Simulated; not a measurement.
# SnCl4 (tin tetrachloride): a chain of runs

Wanted: a series of 25 runs (wB97M-V/LANL2DZ, U-wB97M-V/LANL2DZ, wB97M-V/def2-mTZVP, U-wB97M-V/def2-mTZVP, wB97M-V/def2-mTZVPP, U-wB97M-V/def2-mTZVPP, CASSCF(4,5)/def2-SVP, CASCI(2,2)/def2-SVP, and more) of Cl4Sn. Among other things, some runs vary the number of roots, active orbitals. 

The calculation is run with an electronic-structure code.

**What is known from experiment.**

Photoelectron spectroscopy of the gas gives a vertical ionisation energy of 12.13 ± 0.02 eV for the 1t₁ orbital, which is a chlorine lone-pair level by symmetry, and an adiabatic value of 11.88 ± 0.05 eV [1]. The vertical energies of the deeper 2t₂ and 2a₁ orbitals are 14.29 ± 0.01 and 17.36 ± 0.05 eV [1]. The vertical values correspond to a cation held at the geometry of the neutral molecule, the adiabatic one to a relaxed cation.

Vibrational spectroscopy of the gas places the symmetric stretch ν₁ (A₁) at 369.1 cm⁻¹ and the antisymmetric stretch ν₃ (F₂) at 408.2 cm⁻¹, with the bends ν₂ (E) at 95.2 cm⁻¹ and ν₄ (F₂) at 126.1 cm⁻¹ [4]. Anharmonicity puts observed stretching fundamentals slightly below harmonic wavenumbers. The choice of chlorine isotope matters more: only chlorine moves in ν₁, so replacing all ³⁵Cl by ³⁷Cl lowers it by about 10 cm⁻¹.

Gas-phase structural work gives an Sn–Cl bond length of 2.281 Å [2], which fixes the whole geometry of the tetrahedral molecule. Vibrational averaging tends to make a measured bond length slightly longer than the equilibrium distance found by minimising the energy.

Compiled thermochemistry gives a standard enthalpy of formation from the elements of −471.5 kJ/mol [3]. This refers to the gaseous molecule and not to the liquid, the usual form of the compound at room temperature, whose enthalpy of formation is more negative.

Sources

[1] a printed reference work, on photoelectron ionization energies of small inorganic molecules
[2] a printed reference work, on bond lengths and angles of gas-phase molecules
[3] a printed reference work, on standard thermochemical data of inorganic compounds
[4] a printed reference work, on vibrational frequencies of tetrahedral halogeno compounds

This is context; the session makes no direct comparison.

## Step 1: Starting point

The species is SnCl4 (5 atoms), meant as a singlet with charge 0. As SMILES, `[Cl][Sn]([Cl])([Cl])[Cl]`. The shape is that of a PBE0-D4/def2-TZVP optimisation.

Bond lengths: Cl1–Sn2 2.287 Å, Sn2–Cl3 2.287 Å, Sn2–Cl4 2.287 Å, Sn2–Cl5 2.287 Å. Angles: Cl1–Sn2–Cl3 109.5°, Cl1–Sn2–Cl4 109.5°, Cl1–Sn2–Cl5 109.5°, Cl3–Sn2–Cl4 109.5°, Cl3–Sn2–Cl5 109.5°, Cl4–Sn2–Cl5 109.5°.

## Step 2: The energy at wB97M-V/LANL2DZ (core potential, start density atoms) (run 1)

Input file job.yaml:

```yaml
crystal:
  periodic: [false, false, false]
  atoms:
    - {symbol: Cl, position_ang: [-1.096620, -0.161700, 2.000940]}
    - {symbol: Sn, position_ang: [-0.000010, -0.000000, -0.000030]}
    - {symbol: Cl, position_ang: [1.898840, -1.273760, 0.066050]}
    - {symbol: Cl, position_ang: [-1.361990, -0.748170, -1.678550]}
    - {symbol: Cl, position_ang: [0.559780, 2.183620, -0.388420]}
basis:
  gaussian:
    orbitals: LANL2DZ.json
total_charge: 0
hamiltonian:
  xc: {name: wB97M-V}
```

The basis set LANL2DZ is read from a file made from the Basis Set Exchange's data (not shown).

Launch:

```sh
$ dft run job.yaml --threads 1 --pin off --max-ram 3480MiB --events-out events.jsonl --progress --plain --runs-dir runs
```

Standard output:

```text
Warning: RAYON_NUM_THREADS=1 ignored (pool sized by the plan → 1); use --threads N
Functional definition: wB97M-V
  name "wB97M-V"
  parameter omega = 0.3/bohr
  parameter cx = 0.15
  parameter cx01 = 1.007
  parameter cx10 = 0.259
  parameter css00 = 0.443
  parameter css04 = -1.437
  parameter css10 = -4.535
  parameter css20 = -3.390
  parameter css43 = 4.278
  parameter cos00 = 1.000
  parameter cos10 = 1.358
  parameter cos20 = 2.924
  parameter cos21 = -8.812
  parameter cos60 = -1.390
  parameter cos61 = 9.142
  parameter b = 6.0
  parameter c = 0.01
  gx(w, u) = 1 - cx + cx01*u + cx10*w
  gss(w, u) = css00 + css04*u^4 + css10*w + css20*w^2 + css43*w^4*u^3
  gos(w, u) = cos00 + cos10*w + (cos20 + cos21*u)*w^2 + (cos60 + cos61*u)*w^6
  exchange = spin_sum(e_x_unif_sr(omega)*gx(b97_w, b97_u_x)) + cx*exact_x_sr(omega) + exact_x_lr(omega)
  correlation = spin_sum(e_c_pw_mod_same_spin*gss(b97_w, b97_u_same))
      + integral(e_c_pw_mod_opposite_spin*gos(b97_w_opposite, b97_u_opposite)) + vv10(b, c)
630 factors; integrals over basis functions are off by at most 1.9e-4 eV
190 factors; integrals over basis functions are off by at most 4.5e-6 eV
mean field evaluation 1: about -1713.9398 eV, gradient 2.2e1 eV
mean field evaluation 2: about -1715.8307 eV, gradient 1.1e1 eV
mean field evaluation 4: about -1716.2666 eV, gradient 4.9e-1 eV
mean field evaluation 8: about -1716.2579 eV, gradient 2.0e-2 eV
mean field -1716.25790147 eV, -63.0713145578 hartree, gradient 6.6e-5 eV, S^2 0.000000; 0 other end points of the search recorded, 0 dependent functions left out
reference -1716.25794331 eV, -63.0713160951 hartree; 16, 16 occupied and 24, 24 virtual orbitals, 630 factors
Total energy: -1716.25794331 eV, -63.0713160951 hartree
```

Wall time 2.5 s (1 thread of AMD EPYC 9R45 (Zen 5), shared host); peak memory 0.2 GiB.

## Step 3: The triplet: a single-point energy at U-wB97M-V/LANL2DZ (core potential, start density atoms) (run 2)

Input file input.yaml:

```yaml
crystal:
  periodic: [false, false, false]
  atoms:
    - symbol: Cl
      position_ang: [-1.096620, -0.161700, 2.000940]
    - symbol: Sn
      position_ang: [-0.000010, -0.000000, -0.000030]
    - symbol: Cl
      position_ang: [1.898840, -1.273760, 0.066050]
    - symbol: Cl
      position_ang: [-1.361990, -0.748170, -1.678550]
    - symbol: Cl
      position_ang: [0.559780, 2.183620, -0.388420]
basis:
  gaussian:
    orbitals: LANL2DZ.json
magnetization:
  spin_polarized: true
  initial_magnetization: 2
hamiltonian:
  xc: {name: wB97M-V}
```

The basis set LANL2DZ is read from a file made from the Basis Set Exchange's data (not shown).

Launch:

```sh
$ dft run input.yaml --threads 1 --pin off --max-ram 3480MiB --events-out events.jsonl --progress --plain --runs-dir runs
```

Standard output, shortened:

```text
Warning: RAYON_NUM_THREADS=1 ignored (pool sized by the plan → 1); use --threads N
Functional definition: wB97M-V
  name "wB97M-V"
[...]
  gx(w, u) = 1 - cx + cx01*u + cx10*w
  gss(w, u) = css00 + css04*u^4 + css10*w + css20*w^2 + css43*w^4*u^3
  gos(w, u) = cos00 + cos10*w + (cos20 + cos21*u)*w^2 + (cos60 + cos61*u)*w^6
[...]
      + integral(e_c_pw_mod_opposite_spin*gos(b97_w_opposite, b97_u_opposite)) + vv10(b, c)
630 factors; integrals over basis functions are off by at most 1.9e-4 eV
190 factors; integrals over basis functions are off by at most 4.5e-6 eV
[...]
mean field -1710.79251743 eV, -62.8704653989 hartree, gradient 5.6e-6 eV, S^2 2.008379; 6 other end points of the search recorded, 0 dependent functions left out
reference -1710.79255952 eV, -62.8704669457 hartree; 17, 15 occupied and 23, 25 virtual orbitals, 630 factors
Total energy: -1710.79255952 eV, -62.8704669457 hartree
```

Wall time 15 s (1 thread of AMD EPYC 9R45 (Zen 5), shared host); peak memory 0.34 GiB.

Runs 3 to 24 aren't shown in full; the table further down has their settings and results.

## Step 4: The energy at SC-NEVPT2(4,4)/def2-SVP (core potential, 3 states averaged, start density atoms) (run 25)

Input file job.yaml:

```yaml
crystal:
  periodic: [false, false, false]
  atoms:
    - symbol: Cl
      position_ang: [-1.096620, -0.161700, 2.000940]
    - symbol: Sn
      position_ang: [-0.000010, -0.000000, -0.000030]
    - symbol: Cl
      position_ang: [1.898840, -1.273760, 0.066050]
    - symbol: Cl
      position_ang: [-1.361990, -0.748170, -1.678550]
    - symbol: Cl
      position_ang: [0.559780, 2.183620, -0.388420]
basis:
  gaussian:
    orbitals: def2-SVP
correlation:
  method: sc_nevpt2
  active_space: {window: {electrons: 4, orbitals: 4}, states: [{multiplicity: 1, weights: [1, 1, 1]}]}
```

Launch:

```sh
$ dft run job.yaml --threads 1 --pin off --max-ram 3480MiB --events-out events.jsonl --progress --plain --runs-dir runs
```

Standard output, shortened:

```text
Warning: RAYON_NUM_THREADS=1 ignored (pool sized by the plan → 1); use --threads N
Functional definition: HF
  name "HF"
[...]
1728 factors; integrals over basis functions are off by at most 1.1e-7 eV
[...]
mean field -55809.15625781 eV, -2050.9486636699 hartree, gradient 2.0e-6 eV, S^2 0.000000; 0 other end points of the search recorded, 0 dependent functions left out
reference -55809.15625781 eV, -2050.9486636699 hartree; 45, 45 occupied and 53, 53 virtual orbitals, 1728 factors
state -55808.78619211 eV, -2050.9350640060 hartree
state -55802.63188688 eV, -2050.7088974605 hartree
state -55802.56969528 eV, -2050.7066119612 hartree
state -55808.78619211 eV, -2050.9350640060 hartree; corrected -55825.90557554 eV, -2051.5641897431 hartree
state -55802.63188688 eV, -2050.7088974605 hartree; corrected -55819.36901262 eV, -2051.3239754865 hartree
state -55802.56969528 eV, -2050.7066119612 hartree; corrected -55819.34459281 eV, -2051.3230780752 hartree
Total energy: -55821.53972699 eV, -2051.4037477682 hartree
```

Run time: 41 s. Hardware: 1 thread of AMD EPYC 9R45 (Zen 5), shared host; peak memory 0.63 GiB.

The roots found:

| excited state | energy (eV) | label |
| --- | --- | --- |
| 1 | 6.537 | A |
| 2 | 6.561 | A |

## Step 5: All runs side by side

| run | level | number of roots | core potential | partner | energy (Eh) | wall time |
| --- | --- | --- | --- | --- | --- | --- |
| 1 | wB97M-V/LANL2DZ (core potential, start density atoms) | – | LANL2DZ | base | -63.071316 | 2.5 s |
| 2 | U-wB97M-V/LANL2DZ (core potential, start density atoms) | – | LANL2DZ | triplet | -62.870467 | 15 s |
| 3 | wB97M-V/def2-mTZVP (core potential, start density atoms) | – | def2-mTZVP | base | -2055.182183 | 8.1 s |
| 4 | U-wB97M-V/def2-mTZVP (core potential, start density atoms) | – | def2-mTZVP | triplet | -2054.976153 | 86 s |
| 5 | wB97M-V/def2-mTZVPP (core potential, start density atoms) | – | def2-mTZVPP | base | -2055.189841 | 8.4 s |
| 6 | U-wB97M-V/def2-mTZVPP (core potential, start density atoms) | – | def2-mTZVPP | triplet | -2054.982982 | 1.7 min |
| 7 | CASSCF(4,5)/def2-SVP (core potential, start density atoms) | 1 | def2-SVP | base | -2050.985949 | 17 s |
| 8 | CASSCF(4,5)/def2-SVP (core potential, 2 states averaged, start density atoms) | 2 | def2-SVP | base | -2050.846608 (average) | 22 s |
| 9 | CASSCF(4,5)/def2-SVP (core potential, 3 states averaged, start density atoms) | 3 | def2-SVP | base | -2050.796231 (average) | 28 s |
| 10 | CASSCF(4,5)/def2-SVP (core potential, 4 states averaged, start density atoms) | 4 | def2-SVP | base | -2050.737464 (average) | 40 s |
| 11 | CASSCF(4,5)/def2-SVP (core potential, 6 states averaged, start density atoms) | 6 | def2-SVP | base | -2050.685978 (average) | 14 s |
| 12 | CASSCF(4,5)/def2-SVP (core potential, 8 states averaged, start density atoms) | 8 | def2-SVP | base | -2050.622422 (average) | 90 s |
| 13 | CASCI(2,2)/def2-SVP (core potential, 3 roots, start density atoms) | 3 | def2-SVP | base | not converged | 1.4 s |
| 14 | CASCI(2,3)/def2-SVP (core potential, 3 roots, start density atoms) | 3 | def2-SVP | base | not converged | 1.4 s |
| 15 | CASCI(4,4)/def2-SVP (core potential, 3 roots, start density atoms) | 3 | def2-SVP | base | not converged | 1.4 s |
| 16 | CASCI(4,5)/def2-SVP (core potential, 3 roots, start density atoms) | 3 | def2-SVP | base | not converged | 1.4 s |
| 17 | CASCI(6,6)/def2-SVP (core potential, 3 roots, start density atoms) | 3 | def2-SVP | base | -2050.752757 (average) | 1.4 s |
| 18 | CASCI(6,7)/def2-SVP (core potential, 3 roots, start density atoms) | 3 | def2-SVP | base | -2050.754261 (average) | 1.4 s |
| 19 | CASCI(8,8)/def2-SVP (core potential, 3 roots, start density atoms) | 3 | def2-SVP | base | not converged | 1.3 s |
| 20 | CASCI(8,9)/def2-SVP (core potential, 3 roots, start density atoms) | 3 | def2-SVP | base | not converged | 1.4 s |
| 21 | CASCI(10,10)/def2-SVP (core potential, 3 roots, start density atoms) | 3 | def2-SVP | base | not converged | 1.4 s |
| 22 | CASCI(10,11)/def2-SVP (core potential, 3 roots, start density atoms) | 3 | def2-SVP | base | not converged | 1.3 s |
| 23 | SC-NEVPT2(2,2)/def2-SVP (core potential, 3 states averaged, start density atoms) | 3 | def2-SVP | base | -2051.364563 (average) | 79 s |
| 24 | SC-NEVPT2(2,3)/def2-SVP (core potential, 3 states averaged, start density atoms) | 3 | def2-SVP | base | -2051.374887 (average) | 95 s |
| 25 | SC-NEVPT2(4,4)/def2-SVP (core potential, 3 states averaged, start density atoms) | 3 | def2-SVP | base | -2051.403748 (average) | 41 s |

## Step 6: What came out

```
                                                                          quantity           value
                     run 25, SC-NEVPT2(4,4)/def2-SVP: average energy of the states  -2051.40375 Eh
run 25, SC-NEVPT2(4,4)/def2-SVP: lowest excitation energy within this active space         6.54 eV
                 vertical energy of the triplet above the singlet, wB97M-V/LANL2DZ        5.465 eV
              vertical energy of the triplet above the singlet, wB97M-V/def2-mTZVP        5.606 eV
             vertical energy of the triplet above the singlet, wB97M-V/def2-mTZVPP        5.629 eV
```

In words: At wB97M-V/LANL2DZ: at this shape the triplet lies 5.47 eV (527 kJ/mol) above the singlet. At wB97M-V/def2-mTZVP: at this shape the triplet lies 5.61 eV (129 kcal/mol) above the singlet. At wB97M-V/def2-mTZVPP: at this shape the triplet lies 5.63 eV (130 kcal/mol) above the singlet. Rows marked as averages are means over several states, not the energy of one. All runs together took 11 min, the longest 1.7 min. 8 of the 25 runs did not end normally.
